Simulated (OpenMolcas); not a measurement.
# doublet [Li2]+: levels of theory compared

Aim: a comparison of 6 runs (UHF/STO-3G, UB3LYP/6-31G*, U-r2SCAN/aug-cc-pVTZ, UBHLYP/aug-cc-pVTZ, UTPSS/aug-cc-pVTZ, ROMP2/aug-cc-pVTZ) of doublet [Li2]+. 

Program for the calculation: OpenMolcas 26.06.

1 further run of the same task is left out (it didn't finish).

**What is known from experiment.**

Li₂ (dilithium), free molecule: measured properties

In its X ¹Σg⁺ ground state, gas-phase Li₂ is held together by a single long, weak σ bond formed mainly from the two 2s electrons, and the values that follow, all from reference works, describe that bond and the response of its electrons.

The equilibrium bond length is given as 2.673 Å [10], 2.672 Å [7] and 2.67 Å [9], from spectroscopy. The rotational constant Bₑ is 0.6726 cm⁻¹ [10] or 0.672 cm⁻¹ [9], and a further work gives B as 0.67 cm⁻¹ [11]. Taken with the bond length, these constants correspond to ⁷Li₂; for ⁶Li₂ the same bond length would give a Bₑ about 17% larger.

The harmonic stretching wavenumber is 351.4 cm⁻¹ [9] or, rounded, 351 cm⁻¹ [8]. The 351.3 cm⁻¹ given for the Li–Li stretch [7] is also the harmonic constant, not the observed fundamental, and matches these. The harmonic constant is the one to set beside a calculated harmonic frequency, with the mass of ⁷Li used for both atoms.

The weakness of the bond shows in its dissociation energy. Spectroscopic data give D₀, counted from the ground vibrational level, as 8342 cm⁻¹ [5], or about 100 kJ/mol. Another compiled value is 101.0 ± 1.2 kJ/mol [6], and a third, 105 kJ/mol [4], is somewhat above the usual D₀. For comparison with calculation, D₀ is the best defined of the three, but it already includes the zero-point energy: the depth of the potential well, Dₑ, is larger by about 2 kJ/mol.

Removing one electron from the dimer takes 5.1127 ± 0.0003 eV [2], in agreement with a compiled 5.11 eV [1]. A lower figure of 4.96 eV [3] is an old value, about 0.15 eV below the other two, and is not a sound reference.

The diffuse bonding electrons also make the molecule highly polarizable. The average static dipole polarizability is 34 × 10⁻²⁴ cm³ [12], an older value, to be compared with one third of the trace of the calculated tensor.

Sources

[1] a printed reference work, on ionic radii, ionisation potentials and electron affinities
[2] a printed reference work, on gas-phase ionization energies and ion heats of formation
[3] a printed reference work, on Hartree-Fock wave functions of diatomic molecules
[4] a printed reference work, on bond dissociation and ionization energies of small molecules
[5] a printed reference work, on spectroscopic constants of ground-state diatomic molecules
[6] a printed reference work, on dissociation energies of small intermetallic molecules
[7] a printed reference work, on molecular spectroscopy data for small molecules
[8] a printed reference work, on vibrational spectra of diatomic molecules
[9] a printed reference work, on molecular orbitals and spectroscopic parameters of dimers
[10] a printed reference work, on spectroscopic constants of diatomic molecules
[11] a printed reference work, on rotational energy levels and spectroscopy of linear molecules
[12] a printed reference work, on average electric dipole polarizabilities of molecules

This is context; the session makes no direct comparison.

## (1) The molecule

The species is [Li2]+ (2 atoms), meant as a doublet with charge +1. SMILES of the parent species: `[Li][Li]`. The bond length is the one measured for the parent species. That shape belongs to the parent species and isn't relaxed for this state.

Bond lengths: Li1–Li2 2.673 Å.

## (2) A single-point energy at UHF/STO-3G (run 1)

Input file calc.inp:

```
* Li2 Hartree-Fock
&GATEWAY
BasLib = $CurrDir
BasisSet
Li.STO-3G....
Li1 0.000000 0.000000 0.000000 angstrom
Li2 0.000000 0.000000 2.672900 angstrom
End of Basis
&SEWARD
&SCF
UHF
Charge = 1
Spin = 2
Thresholds = 1e-10 1e-07 1e-07 1e-05
PrOrbitals = 1 1
```

The basis set STO-3G is read from a file made from the Basis Set Exchange's data (not shown).

Run with:

```console
$ export MOLCAS_MEM=1860
$ pymolcas calc.inp > calc.log
```

Log:

```text
--- Start Module: gateway ---
[...]
--- Stop Module: gateway /rc=_RC_ALL_IS_WELL_ ---
--- Start Module: seward ---
[...]
      Basis functions           10
--- Stop Module: seward /rc=_RC_ALL_IS_WELL_ ---
--- Start Module: scf ---
[...]
       Convergence after  12 Iterations
[...]
::    Total SCF energy                                -14.5024757865
[...]
      Total spin, S                                     0.5000029109
[...]
      Total electronic charge=    5.000000
      Total            charge=    1.000000
[...]
      Dipole Moment (debye):
      Origin of the operator (angstrom)=    0.0000    0.0000    1.3365
                   X= -6.9172E-16               Y= -4.7904E-16               Z=  5.2911E-15           Total=  5.3576E-15
      Center of Charge (angstrom)
[...]
--- Stop Module: scf /rc=_RC_ALL_IS_WELL_ ---
[...]
```

Run time: 1.1 s. Hardware: 1 thread of Intel Xeon 6975P-C (Granite Rapids), shared host; peak memory 0.37 GiB.

## (3) A single-point energy at UB3LYP/6-31G(d) (Cartesian functions) (run 2)

Input file calc.input:

```
* Li2 Kohn-Sham DFT
&GATEWAY
BASLIB = $CurrDir
BASISSET
Li.6-31Gs....
Li1 0.000000 0.000000 0.000000 angstrom
Li2 0.000000 0.000000 2.672900 angstrom
End of Basis
&SEWARD
GRIDINPUT
Grid=UltraFine
End of Grid
&SCF
UHF
CHARGE = 1
SPIN = 2
KSDFT = B3LYP
THRESHOLDS = 1e-10 1e-07 1e-07 1e-05
PRORBITALS = 1 1
```

The basis set 6-31G* is read from a file made from the Basis Set Exchange's data (not shown).

Run with:

```console
$ export MOLCAS_MEM=1860
$ pymolcas calc.input > calc.log
```

Log:

```text
--- Start Module: gateway ---
[...]
--- Stop Module: gateway /rc=_RC_ALL_IS_WELL_ ---
--- Start Module: seward ---
[...]
      Basis functions           30
--- Stop Module: seward /rc=_RC_ALL_IS_WELL_ ---
--- Start Module: scf ---
[...]
       Convergence after  11 Iterations
[...]
::    Total KS-DFT energy                             -14.8178702415
[...]
      Total spin, S                                     0.5000026545
[...]
      Total electronic charge=    5.000000
      Total            charge=    1.000000
[...]
      Dipole Moment (debye):
      Origin of the operator (angstrom)=    0.0000    0.0000    1.3365
                   X=  5.8021E-16               Y=  8.4828E-16               Z=  4.4665E-15           Total=  4.5833E-15
      Center of Charge (angstrom)
[...]
--- Stop Module: scf /rc=_RC_ALL_IS_WELL_ ---
[...]
```

It took 3.6 s on 1 thread of Intel Xeon 6975P-C (Granite Rapids), shared host; peak memory 0.37 GiB.

## (4) A single-point energy at U-r2SCAN/aug-cc-pVTZ (run 3)

Input file geom.xyz:

```xyz
2

Li     0.000000     0.000000     0.000000
Li     0.000000     0.000000     2.672900
```

Input file calc.input:

```
* Li2 Kohn-Sham DFT
>>> EXPORT MOLCAS_PRINT=2

&GATEWAY
 BasLib=$CurrDir
 Coord=geom.xyz
 Basis=aug-cc-pVTZ
 Group=NoSym

&SEWARD
 GridInput
 Grid=UltraFine
 End of Grid

&SCF
 UHF
 Charge=1
 Spin=2
 KSDFT=2
 1.0 MGGA_X_R2SCAN
 1.0 MGGA_C_R2SCAN
 Thresholds=1e-10 1e-07 1e-07 1e-05
 PrOrbitals=1 2
```

The basis set aug-cc-pVTZ is read from a file made from the Basis Set Exchange's data (not shown).

Run with:

```console
$ export MOLCAS_MEM=1860
$ pymolcas calc.input > calc.log
```

Log:

```text
--- Start Module: gateway ---
[...]
--- Stop Module: gateway /rc=_RC_ALL_IS_WELL_ ---
--- Start Module: seward ---
[...]
      Basis functions           92
--- Stop Module: seward /rc=_RC_ALL_IS_WELL_ ---
[...]
--- Start Module: scf ---
[...]
       Convergence after  11 Iterations
[...]
::    Total KS-DFT energy                             -14.8037786021
[...]
      Total spin, S                                     0.5000087375
[...]
      Total electronic charge=    5.000000
      Total            charge=    1.000000
[...]
      Dipole Moment (debye):
      Origin of the operator (angstrom)=    0.0000    0.0000    1.3364
                   X=  4.8917E-16               Y= -1.2621E-15               Z=  2.4607E-13           Total=  2.4607E-13
      Center of Charge (angstrom)
[...]
--- Stop Module: scf /rc=_RC_ALL_IS_WELL_ ---
[...]
```

It took 19 s on 1 thread of Intel Xeon 6975P-C (Granite Rapids), shared host; peak memory 0.51 GiB.

Runs 4 to 5 aren't shown in full; the table further down has their settings and results.

## (5) A single-point energy at ROMP2/aug-cc-pVTZ (run 6)

Input file mol.inp:

```
&GATEWAY
 BasLib = $CurrDir
 Coord
 2
 angstrom
 Li       0.000000       0.000000       0.000000
 Li       0.000000       0.000000       2.672900
 Basis = aug-cc-pVTZ
 Group = NoSym

&SEWARD

&SCF
 UHF
 Charge = 1
 Spin = 2
 Thresholds = 1e-10 1e-07 1e-07 1e-05
 PrOrbitals = 1

&RASSCF
 FileOrb = $Project.UnaOrb
 Spin = 2
 Nactel = 1 0 0
 Inactive = 2
 Ras2 = 1
 OutOrbitals = Canonical
 OrbListing = Nothing

&CASPT2
 IPEA = 0.0
 Frozen = 0
```

The basis set aug-cc-pVTZ is read from a file made from the Basis Set Exchange's data (not shown).

Run with:

```console
$ export MOLCAS_MEM=1860
$ pymolcas mol.inp > mol.log
```

Log:

```text
--- Start Module: gateway ---
[...]
--- Stop Module: gateway /rc=_RC_ALL_IS_WELL_ ---
[...]
      Basis functions           92
[...]
       Convergence after  13 Iterations
[...]
::    Total SCF energy                                -14.7115139498
[...]
      Total spin, S                                     0.5000064728
[...]
--- Start Module: rasscf ---
[...]
      Number of active orbitals                  1
[...]
      Spin quantum number                      0.5
[...]
      Active orbitals                            1
[...]
      Number of CSFs                             1
[...]
      Number of root(s) required                 1
[...]
      Convergence after  4 iterations
[...]
      printout of CI-coefficients larger than  0.05 for root  1
      energy=     -14.711495
      conf/sym  1     Coeff  Weight
             1  u   1.00000 1.00000
      Natural orbitals and occupation numbers for root  1
      sym 1:   1.000000
      ************************************************************************************************************************
      *                                                    Final results                                                     *
[...]
::    RASSCF root number  1 Total energy:    -14.71149466
[...]
      Total electronic charge=    5.000000
      Total            charge=    1.000000
[...]
      Dipole Moment (debye):
      Origin of the operator (angstrom)=    0.0000    0.0000    1.3364
                   X= -1.3340E-16               Y=  8.5004E-16               Z=  1.8016E-07           Total=  1.8016E-07
      Center of Charge (angstrom)
[...]
--- Stop Module: rasscf /rc=_RC_ALL_IS_WELL_ ---
[...]
--- Start Module: caspt2 ---
[...]
 ###    WARNING: User changed nr of frozen orbitals.                         ###
 ###############################################################################
[...]
      E2 (Variational):          -0.0240567200
      Total energy:             -14.7355513758
[...]
      Reference weight:           0.99733
[...]
::    CASPT2 Root  1     Total energy:    -14.73555138
[...]
--- Stop Module: caspt2 /rc=_RC_ALL_IS_WELL_ ---
[...]
```

Run time: 5.4 s. Hardware: 1 thread of Intel Xeon 6975P-C (Granite Rapids), shared host; peak memory 0.51 GiB.

## (6) Overview of the runs

| run | level | Cartesian functions | integration grid | energy (Eh) | HOMO energy (eV) | LUMO energy (eV) | ⟨S²⟩ | wall time |
| --- | --- | --- | --- | --- | --- | --- | --- | --- |
| 1 | UHF/STO-3G | no | – | -14.502476 | -11.66 | -3.56 | 0.750 | 1.1 s |
| 2 | UB3LYP/6-31G* (Cartesian functions) | yes | UltraFine | -14.817870 | -9.54 | -6.78 | 0.750 | 3.6 s |
| 3 | U-r2SCAN/aug-cc-pVTZ | no | UltraFine | -14.803779 | -8.96 | -5.67 | 0.750 | 19 s |
| 4 | UBHLYP/aug-cc-pVTZ | no | UltraFine | -14.809270 | -10.38 | -6.06 | 0.750 | 12 s |
| 5 | UTPSS/aug-cc-pVTZ | no | UltraFine | -14.819469 | -8.91 | -7.39 | 0.750 | 15 s |
| 6 | ROMP2/aug-cc-pVTZ | no | – | -14.735551 | – | – | – | 5.4 s |

## (7) Outcome

| quantity | value |
| --- | --- |
| run 6: total energy | -14.73555 Eh |

Totals of different functionals can't be ranked against each other. In run 1 the basis is minimal, so the values are rough. All runs together took 57 s, the longest 19 s.
